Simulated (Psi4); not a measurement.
# One shape, several levels: AsH3 (SMILES [AsH3])

Wanted: a comparison of 4 runs (HF/3-21G, PW86PBE/aug-cc-pVDZ-DK, BLYP-D3(BJ)/aug-pcseg-2) of AsH3. 

The results are computed with Psi4 1.11.

3 further runs of the same task are left out: 1 that didn't finish, 2 set aside as unsound or not needed.

**Experimental background.**

The values below, all compiled in reference works, refer to gaseous AsH₃ unless AsD₃ is named. The equilibrium As–H distance from microwave and infrared spectroscopy is 1.511 Å, with an equilibrium H–As–H angle of 92.1° [7]; this geometry is the direct counterpart of an optimised structure. Other compiled distances are 152 pm [6] and 1.5192 ± 0.002 Å, the latter being the lower end of a reported range [5]. Other values for the angle are 91.8° [8] and 91.6° [9]. A rotational constant of 3.723 cm⁻¹ is also listed [15], but it is an old value and lies below the usual B₀, near 3.75 cm⁻¹. The dipole moment is given as 0.22 D [13], which agrees with the usual value, and as 0.20 D [14], which is slightly low. The ⁷⁵As quadrupole coupling constant e²Qq is −160.1 ± 0.4 MHz in AsH₃ and −165.9 ± 0.4 MHz in AsD₃ [13]. Both are old values, and later work on AsH₃ gives a magnitude larger by roughly 2 to 3 MHz, well outside the quoted uncertainty.

The fundamentals of AsH₃ are listed as ν₁ = 2116, ν₂ = 905, ν₃ = 2123 and ν₄ = 1003 cm⁻¹ [13]. A second set, from infrared and Raman spectra of the gas, has ν₁ = 2122, ν₂ = 906 and ν₄ = 1005 cm⁻¹ [12]. For ν₁ the lower value is the closer to modern work, while both values of ν₄ are a few cm⁻¹ too high. For AsD₃ the fundamentals are ν₁ = 1523, ν₂ = 660, ν₃ = 1529 and ν₄ = 714 cm⁻¹ [13]. Anharmonicity matters most for the stretches: harmonic frequencies should lie above the observed ones by roughly 90 cm⁻¹ in AsH₃ and by about half as much in AsD₃. Ultraviolet photoelectron spectroscopy gives two sets of energies for ionisation from the 2a₁ orbital, which leaves the ion in its ²A₁ state. The adiabatic values are 9.89 ± 0.01 and 10.06 ± 0.03 eV, and the vertical ones 10.51 ± 0.01 and 10.58 ± 0.02 eV [11]. The adiabatic pair thus differs by 0.17 eV, far more than the stated uncertainties. For the ²E ion state the adiabatic and vertical energies are 11.9 ± 0.1 and 12.9 ± 0.1 eV [11]. The ultraviolet absorption of the neutral molecule has a maximum at 183 nm [10]. The enthalpy of formation from the elements at 298 K is 15.88 kcal/mol [1], also given as 15.9 kcal/mol [2]; at 0 K it is 17.70 kcal/mol [3]. The standard molar entropy at 298.15 K is 222.78 J/(mol K) [4]. The dissociation energy of the H₂As–H bond is listed as 319.2 kJ/mol [10], which is best read as a bond enthalpy near room temperature. A static well depth would be higher by roughly 20 kJ/mol, mainly because zero-point energy is lost when the bond breaks.

Sources

[1] a printed reference work, on standard thermochemical properties of inorganic compounds
[2] a printed reference work, on standard thermodynamic properties of elements and inorganic compounds
[3] a printed reference work, on standard thermochemical data for arsenic and barium compounds
[4] a printed reference work, on thermodynamic functions of common elements and compounds
[5] a printed reference work, on bonding and structure of organoarsenic and organoantimony compounds
[6] a printed reference work, on bonding and hybridisation in main-group hydrides
[7] a printed reference work, on gas-phase structures of small inorganic molecules
[8] a printed reference work, on bond lengths and angles of gas-phase molecules
[9] a printed reference work, on XH stretching frequencies of simple hydrides
[10] a printed reference work, on structure and properties of AH3 type molecules
[11] a printed reference work, on ultraviolet photoelectron ionization energies of small molecules
[12] a printed reference work, on spectroscopy and analysis of organoarsenic and related compounds
[13] a printed reference work, on properties of arsenic, antimony and bismuth trihydrides
[14] a printed reference work, on dipole moments and liquid properties of inorganic substances
[15] a printed reference work, on rotational constants and geometries of four-atomic molecules

The runs below aren't set against these values.

## 1. The molecule

AsH3 has 4 atoms, charge 0, and is taken as a singlet. SMILES: `[AsH3]`. The shape is that of a PBE0-D4/def2-TZVP optimisation.

Bond lengths: As1–H2 1.522 Å, As1–H3 1.522 Å, As1–H4 1.522 Å. Angles: H2–As1–H3 92.0°, H2–As1–H4 92.0°, H3–As1–H4 92.0°.

## 2. Energy and gradient at HF/3-21G (run 1)

job.in

```
memory 1600 mb

molecule geom {
  As
  H 1 1.521686
  H 1 1.521665 2 91.98507
  H 1 1.52171 3 91.98753 2 92.058
  units angstrom
  symmetry c1
  no_reorient
  no_com
}

set {
  basis 3-21G
  reference rhf
  puream true
  e_convergence 1e-09
  d_convergence 1e-08
  scf_type pk
}

result, w = gradient("hf", return_wfn=True)
print_variables()
```

Launch:

```bash
$ psi4 -i job.in -o job.out -n 1
```

job.out:

```text
[...]
  Running in c1 symmetry.
[...]
  Nuclear repulsion =   35.153178369028240
[...]
  Multiplicity = 1
[...]
  Nalpha       = 18
  Nbeta        = 18
[...]
    Number of basis functions: 28
[...]
   @RHF iter   1: -2224.72885700281677   -3.34705e+00   2.77686e-02 ADIIS/DIIS
[...]
   @RHF iter   9: -2225.12808032475778   -1.36424e-12   1.16183e-09 DIIS
[...]
  @RHF Final Energy: -2225.12808032475778
   => Energetics <=
    Nuclear Repulsion Energy =             35.1531783690282396
    One-Electron Energy =               -3176.1330012050211735
    Two-Electron Energy =                 915.8517425112349883
    Total Energy =                      -2225.1280803247577751
[...]
 Multipole Moments:
 ------------------------------------------------------------------------------------
     Multipole            Electronic (a.u.)      Nuclear  (a.u.)        Total (a.u.)
 ------------------------------------------------------------------------------------
 L = 1.  Multiply by 2.5417464519 to convert [e a0] to [Debye]
 Dipole X            :          1.4069530           -1.5351645           -0.1282116
 Dipole Y            :         -1.3572133            1.4809244            0.1237111
 Dipole Z            :         -1.3110533            1.4305289            0.1194756
 Magnitude           :                                                    0.2145159
[...]
  -Total Gradient:
     Atom            X                  Y                   Z
    ------   -----------------  -----------------  -----------------
       1        0.005205909797    -0.005008977507    -0.004846159632
       2       -0.003050894036     0.002945230590    -0.001116262544
       3       -0.003050060674    -0.001020372754     0.002982482521
       4        0.000895044915     0.003084119669     0.002979939655
[...]
```

Wall time 3.6 s (1 thread of Intel Xeon Platinum 8259CL at 2.50GHz (Skylake/Cascade Lake), shared host); peak memory 0.2 GiB.

## 3. The energy at PW86PBE/aug-cc-pVDZ-DK (IEF-PCM chloroform) (run 2)

job.inp

```
memory 1600 MB

molecule system {
  0 1
  As    -0.215800     0.487600    -0.346000
  H      0.349900     0.630300     1.059400
  H     -1.068000    -0.705500     0.061100
  H      0.933900    -0.412500    -0.774500
  symmetry c1
}

set scf_type pk
set pcm true

pcm = {
  Units = Angstrom
  Medium {
    SolverType = IEFPCM
    Solvent = Chloroform
  }
  Cavity {
    Type = GePol
    RadiiSet = UFF
    Scaling = False
    Area = 0.5
    Mode = Implicit
  }
}

energy_value = energy("pw86pbe/aug-cc-pVDZ-DK")
print_variables()
```

Launch:

```bash
$ psi4 -i job.inp -o job.out -n 1
```

job.out:

```text
[...]
  Running in c1 symmetry.
[...]
  Nuclear repulsion =   35.153177936618192
[...]
  Multiplicity = 1
[...]
  Nalpha       = 18
  Nbeta        = 18
[...]
    Number of basis functions: 63
[...]
   @RKS iter   1: -2223.03262632567703   -2.23850e+00   1.99657e-02 DIIS/ADIIS
[...]
   @RKS iter   7: -2223.71469476886932   -1.78366e-08   1.56355e-07 DIIS
[...]
  @RKS Final Energy: -2223.71469476886932
   => Energetics <=
    Nuclear Repulsion Energy =             35.1531779366181922
    One-Electron Energy =               -3176.2227006557918685
    Two-Electron Energy =                1002.8543474615855757
    DFT Exchange-Correlation Energy =     -85.4987256625657466
    Empirical Dispersion Energy =           0.0000000000000000
    VV10 Nonlocal Energy =                  0.0000000000000000
    PCM Polarization Energy =              -0.0007938487149745
    Total Energy =                      -2223.7146947688693217
[...]
 Multipole Moments:
 ------------------------------------------------------------------------------------
     Multipole            Electronic (a.u.)      Nuclear  (a.u.)        Total (a.u.)
 ------------------------------------------------------------------------------------
 L = 1.  Multiply by 2.5417464519 to convert [e a0] to [Debye]
 Dipole X            :         -0.8154827            0.8719188            0.0564361
 Dipole Y            :          1.8428080           -1.9702011           -0.1273931
 Dipole Z            :         -1.3077060            1.3979791            0.0902731
 Magnitude           :                                                    0.1660219
[...]
```

Wall time 24 s (1 thread of Intel Xeon Platinum 8259CL at 2.50GHz (Skylake/Cascade Lake), shared host); peak memory 0.59 GiB.

Run 3 isn't shown in full; the table further down has it.

## 4. A single-point energy at BLYP-D3(BJ)/aug-pcseg-2 (density fitting) (run 4)

job.in

```
memory 1600 MB

molecule {
  0 1
  As
  H 1 1.521686
  H 1 1.521665 2 91.98507
  H 1 1.52171 3 91.98753 2 92.058
  units angstrom
}

set {
  basis    aug-pcseg-2
  scf_type mem_df
}

energy_value = energy('blyp-d3bj')
print_variables()
```

Launch:

```bash
$ psi4 job.in job.out -n 1
```

job.out:

```text
[...]
  Running in c1 symmetry.
[...]
  Nuclear repulsion =   35.153178369028240
[...]
  Multiplicity = 1
[...]
  Nalpha       = 18
  Nbeta        = 18
[...]
    Number of basis functions: 128
[...]
   @DF-RKS iter   1: -2236.59043031229157   -1.77568e+00   1.73516e-02 ADIIS/DIIS
[...]
   @DF-RKS iter   8: -2237.76071618735568   -7.94303e-08   8.12185e-08 DIIS
[...]
  @DF-RKS Final Energy: -2237.76071618735568
   => Energetics <=
    Nuclear Repulsion Energy =             35.1531783690282396
    One-Electron Energy =               -3186.6533579690276383
    Two-Electron Energy =                 997.9439791556840191
    DFT Exchange-Correlation Energy =     -84.2013393932592038
    Empirical Dispersion Energy =          -0.0031763497807324
    VV10 Nonlocal Energy =                  0.0000000000000000
    Total Energy =                      -2237.7607161873556834
[...]
 Multipole Moments:
 ------------------------------------------------------------------------------------
     Multipole            Electronic (a.u.)      Nuclear  (a.u.)        Total (a.u.)
 ------------------------------------------------------------------------------------
 L = 1.  Multiply by 2.5417464519 to convert [e a0] to [Debye]
 Dipole X            :          1.4920253           -1.5351645           -0.0431392
 Dipole Y            :         -1.4392833            1.4809244            0.0416410
 Dipole Z            :         -1.3903210            1.4305289            0.0402080
 Magnitude           :                                                    0.0721918
[...]
```

It took 14 s on 1 thread of Intel Xeon Platinum 8259CL at 2.50GHz (Skylake/Cascade Lake), shared host; peak memory 0.62 GiB.

## 5. Overview of the runs

| run | level | task | SCF convergence threshold | energy (Eh) | dipole moment (D) | HOMO energy (eV) | LUMO energy (eV) | wall time |
| --- | --- | --- | --- | --- | --- | --- | --- | --- |
| 1 | HF/3-21G | gradient | 1e-09 | -2225.128080 | 0.55 | -10.24 | 4.31 | 3.6 s |
| 2 | PW86PBE/aug-cc-pVDZ-DK (IEF-PCM chloroform) | energy | – | -2223.714695 | 0.42 | -6.59 | -0.61 | 24 s |
| 3 | PW86PBE/aug-cc-pVDZ-DK (sfX2C, IEF-PCM chloroform) | energy | – | -2262.637063 | 0.17 | -6.67 | -0.71 | 23 s |
| 4 | BLYP-D3(BJ)/aug-pcseg-2 (density fitting) | energy | – | -2237.760716 | 0.18 | -6.64 | -0.84 | 14 s |

## 6. Summary of results

```
                quantity           value
     run 4: total energy  -2237.76072 Eh
    run 4: dipole moment          0.18 D
      run 4: HOMO energy        -6.64 eV
      run 4: LUMO energy        -0.84 eV
    run 4: HOMO–LUMO gap         5.80 eV
run 4: dispersion energy    -8.34 kJ/mol
```

**Reading.** The dipole moment (its size) runs from 0.17 D (PW86PBE/aug-cc-pVDZ-DK) to 0.55 D (HF/3-21G). The two ends differ in method and basis and solvent and Hamiltonian. The HOMO–LUMO gap runs from 5.80 eV (BLYP-D3(BJ)/aug-pcseg-2) to 14.54 eV (HF/3-21G). The two ends differ in method and basis. Totals of different functionals can't be ranked against each other. Some runs of one species differ in core potentials or relativity; totals across that change don't compare. In run 2 relativity is left out where basis or elements ask for it. All runs together took 64 s, the longest 24 s.
